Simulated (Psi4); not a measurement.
# B2PLYP/def2-TZVP (density fitting for correlation) run of CH6Si (methylsilane)

Aim: the energy change on altering one bond length of CH6Si (methylsilane) at B2PLYP/def2-TZVP (density fitting for correlation), from 2 runs. 

The calculation is run with Psi4 1.11.

**Experimental background.**

Methylsilane is a symmetric rotor whose threefold axis runs along the C–Si bond. A compilation of rotational spectroscopy gives the rotational constant B, perpendicular to that axis, as 10968.96 MHz [5]. The compiled C–Si bond length is 1.867 Å [4], and the compiled electric dipole moment of the gas-phase molecule is 0.735 D [1].

The gas-phase heat of formation from the elements is listed as −8.0 kcal/mol, a compiled experimental value [3]. For breaking one Si–H bond to give CH₃SiH₂ and H, a reference work lists an enthalpy of 374.9 kJ/mol at 298 K [6]; this is an older value, and later work puts it higher. Zero-point energy, only partly offset by thermal terms, places this enthalpy roughly 20 kJ/mol below the static bond energy.

Fragmentation on ionization was studied in the gas phase by electron impact with the retarding potential difference method. The compiled appearance energies are 11.45 ± 0.05 eV for CH₄Si⁺, formed with loss of H₂, 11.80 ± 0.05 eV for CH₅Si⁺, formed with loss of H, and 14.05 ± 0.05 eV for CH₃Si⁺, formed with loss of H₂ and H [2]. Among these three channels, loss of H₂ thus opens first, 0.35 eV below loss of a hydrogen atom. These energies are onsets of ion formation, not adiabatic reaction energies.

Sources

[1] a printed reference work, on gas-phase electric dipole moments of small molecules
[2] a printed reference work, on ionization and appearance potentials of silicon compounds
[3] a printed reference work, on calculated and experimental heats of formation of molecules
[4] a printed reference work, on pi bonding and geometry of small molecules
[5] a printed reference work, on rotational energy levels of symmetric rotor molecules
[6] a printed reference work, on bond dissociation energies of polyatomic molecules

This is context; the session makes no direct comparison.

### 1 The structure to begin with

CH6Si has 8 atoms, charge 0, and is taken as a singlet. SMILES: `C[SiH3]`. The coordinates come from a PBE0-D4/def2-TZVP relaxation.

Bond lengths: C1–Si2 1.871 Å, C1–H3 1.092 Å, C1–H4 1.092 Å, C1–H5 1.092 Å, Si2–H6 1.488 Å, Si2–H7 1.488 Å, Si2–H8 1.488 Å. Some angles: C1–Si2–H6 110.7°, C1–Si2–H7 110.7°, C1–Si2–H8 110.7°, Si2–C1–H3 110.8°, Si2–C1–H4 110.8°, Si2–C1–H5 110.8°, H6–Si2–H7 108.2°, H6–Si2–H8 108.2°, H7–Si2–H8 108.2°, H3–C1–H4 108.1°.

### 2 The energy at B2PLYP/def2-TZVP (density fitting for correlation)

ch6si.xyz reads:

```xyz
8
CH6Si
C     -0.181500     0.239740    -0.940300
Si     0.162420    -0.214550     0.841500
H     -1.240470     0.112510    -1.175580
H      0.395470    -0.391420    -1.619800
H      0.086600     1.280720    -1.133860
H     -0.624960     0.646220     1.765390
H      1.605560    -0.040010     1.159870
H     -0.203110    -1.633210     1.102780
```

calc.py reads:

```python
import psi4

psi4.set_memory(2200000000)
psi4.set_num_threads(1)
psi4.core.set_output_file('ch6si.out', False)

with open('ch6si.xyz') as f:
    atoms = ''.join(f.readlines()[2:])
molecule = psi4.geometry('0 1\n' + atoms + 'symmetry c1\nno_reorient\nno_com')

options = {'basis': 'def2-TZVP', 'puream': True, 'e_convergence': 1e-09, 'd_convergence': 1e-08, 'scf_type': 'pk', 'dft_radial_points': 99, 'dft_spherical_points': 590, 'num_frozen_docc': 6}
psi4.set_options(options)

result, w = psi4.energy('b2plyp', return_wfn=True)
print('E =', round(result, 9))
```

Launch:

```console
$ python calc.py
```

ch6si.out:

```text
[...]
  Running in c1 symmetry.
[...]
  Nuclear repulsion =   62.848655984179004
[...]
  Multiplicity = 1
[...]
  Nalpha       = 13
  Nbeta        = 13
[...]
    Number of basis functions: 104
[...]
   @RKS iter   1:  -330.79952865044925   -4.21988e-01   5.57513e-03 ADIIS/DIIS
[...]
   @RKS iter   9:  -330.95834938708458   -3.84830e-11   7.32346e-09 DIIS
[...]
    Orbital Energies [Eh]
    ---------------------
    Doubly Occupied:
       1A    -67.214279     2A    -10.598798     3A     -5.615228
       4A     -3.869227     5A     -3.869227     6A     -3.868763
       7A     -0.807458     8A     -0.594389     9A     -0.478675
      10A     -0.478674    11A     -0.390455    12A     -0.390455
      13A     -0.382503
[...]
  @RKS Final Energy:  -330.95834938708458
   => Energetics <=
    Nuclear Repulsion Energy =             62.8486559841790040
    One-Electron Energy =                -580.7239257314181486
    Two-Electron Energy =                 200.5737076422446421
    DFT Exchange-Correlation Energy =     -13.6567872820900842
    Empirical Dispersion Energy =           0.0000000000000000
    VV10 Nonlocal Energy =                  0.0000000000000000
    Total Energy =                       -330.9583493870845814
[...]
 Multipole Moments:
 ------------------------------------------------------------------------------------
     Multipole            Electronic (a.u.)      Nuclear  (a.u.)        Total (a.u.)
 ------------------------------------------------------------------------------------
 L = 1.  Multiply by 2.5417464519 to convert [e a0] to [Debye]
 Dipole X            :         -2.3316638            2.2751736           -0.0564903
 Dipole Y            :          3.0801291           -3.0055149            0.0746141
 Dipole Z            :        -12.0807489           11.7881116           -0.2926373
 Magnitude           :                                                    0.3072377
[...]
```

Standard output:

```text
E = -331.05718193
```

Run time: 17 s. Hardware: 1 thread of AMD EPYC 7R43 (Zen 3), shared host; peak memory 1.1 GiB.

### 3 The distorted shape

calc.inp reads:

```
memory 2200 mb

molecule m {
  C
  Si 1 3.3672
  H 1 1.092228 2 110.80189
  H 1 1.092235 3 108.10966 2 121.59509
  H 1 1.092237 3 108.10933 4 116.80952
  H 2 1.488108 1 110.7078 3 -59.98094
  H 2 1.488112 6 108.20723 1 121.48456
  H 2 1.488111 6 108.20759 7 117.03026
  symmetry c1
}

set {
  basis                def2-TZVP
  puream               true
  e_convergence        1e-09
  d_convergence        1e-08
  scf_type             pk
  dft_radial_points    99
  dft_spherical_points 590
  num_frozen_docc      6
}

e_tot, wfn = energy('b2plyp', return_wfn=True)
```

Launch:

```console
$ psi4 calc.inp calc.out -n 1
```

calc.out:

```text
[...]
  Running in c1 symmetry.
[...]
  Nuclear repulsion =   47.463555806133925
[...]
  Multiplicity = 1
[...]
  Nalpha       = 13
  Nbeta        = 13
[...]
    Number of basis functions: 104
[...]
   @RKS iter   1:  -330.49841606637796   -6.51878e-01   6.63269e-03 ADIIS/DIIS
[...]
   @RKS iter  11:  -330.80247523911731   -6.30962e-12   3.50969e-09 DIIS
[...]
    Orbital Energies [Eh]
    ---------------------
    Doubly Occupied:
       1A    -67.265272     2A    -10.638156     3A     -5.660986
       4A     -3.915946     5A     -3.913873     6A     -3.913873
       7A     -0.770637     8A     -0.614536     9A     -0.459690
      10A     -0.459688    11A     -0.418358    12A     -0.418357
      13A     -0.255825
[...]
  @RKS Final Energy:  -330.80247523911731
   => Energetics <=
    Nuclear Repulsion Energy =             47.4635558061339253
    One-Electron Energy =                -549.4128125498397139
    Two-Electron Energy =                 184.7078283026642112
    DFT Exchange-Correlation Energy =     -13.5610467980757079
    Empirical Dispersion Energy =           0.0000000000000000
    VV10 Nonlocal Energy =                  0.0000000000000000
    Total Energy =                       -330.8024752391173138
[...]
 Multipole Moments:
 ------------------------------------------------------------------------------------
     Multipole            Electronic (a.u.)      Nuclear  (a.u.)        Total (a.u.)
 ------------------------------------------------------------------------------------
 L = 1.  Multiply by 2.5417464519 to convert [e a0] to [Debye]
 Dipole X            :          0.0000050           -0.0000064           -0.0000014
 Dipole Y            :          0.0000366           -0.0000389           -0.0000023
 Dipole Z            :          3.0658873           -2.9257999            0.1400874
 Magnitude           :                                                    0.1400874
[...]
```

It took 18 s on 1 thread of AMD EPYC 7R43 (Zen 3), shared host; peak memory 0.98 GiB.

### 4 What came out

At B2PLYP/def2-TZVP (density fitting for correlation), 6 core orbitals frozen:

| quantity | value |
| --- | --- |
| first shape: total energy | -331.05718 Eh |
| first shape: HOMO energy (SCF part's orbitals) | -10.41 eV |
| first shape: LUMO energy (SCF part's orbitals) | 1.60 eV |
| first shape: HOMO–LUMO gap (SCF part's orbitals) | 12.01 eV |
| distorted shape: total energy | -330.91168 Eh |
| distorted shape: HOMO energy (SCF part's orbitals) | -6.96 eV |
| distorted shape: LUMO energy (SCF part's orbitals) | -1.88 eV |
| distorted shape: HOMO–LUMO gap (SCF part's orbitals) | 5.08 eV |
| energy change with the C1–Si2 bond stretched from 1.871 to 3.367 Å | 3.959 eV |

**Reading.** With the C1–Si2 bond stretched from 1.871 to 3.367 Å the energy rises by 3.96 eV (382 kJ/mol). The first shape isn't relaxed at this level, so the change isn't measured from a minimum. A restricted reference can't describe the breaking bond well at this length.
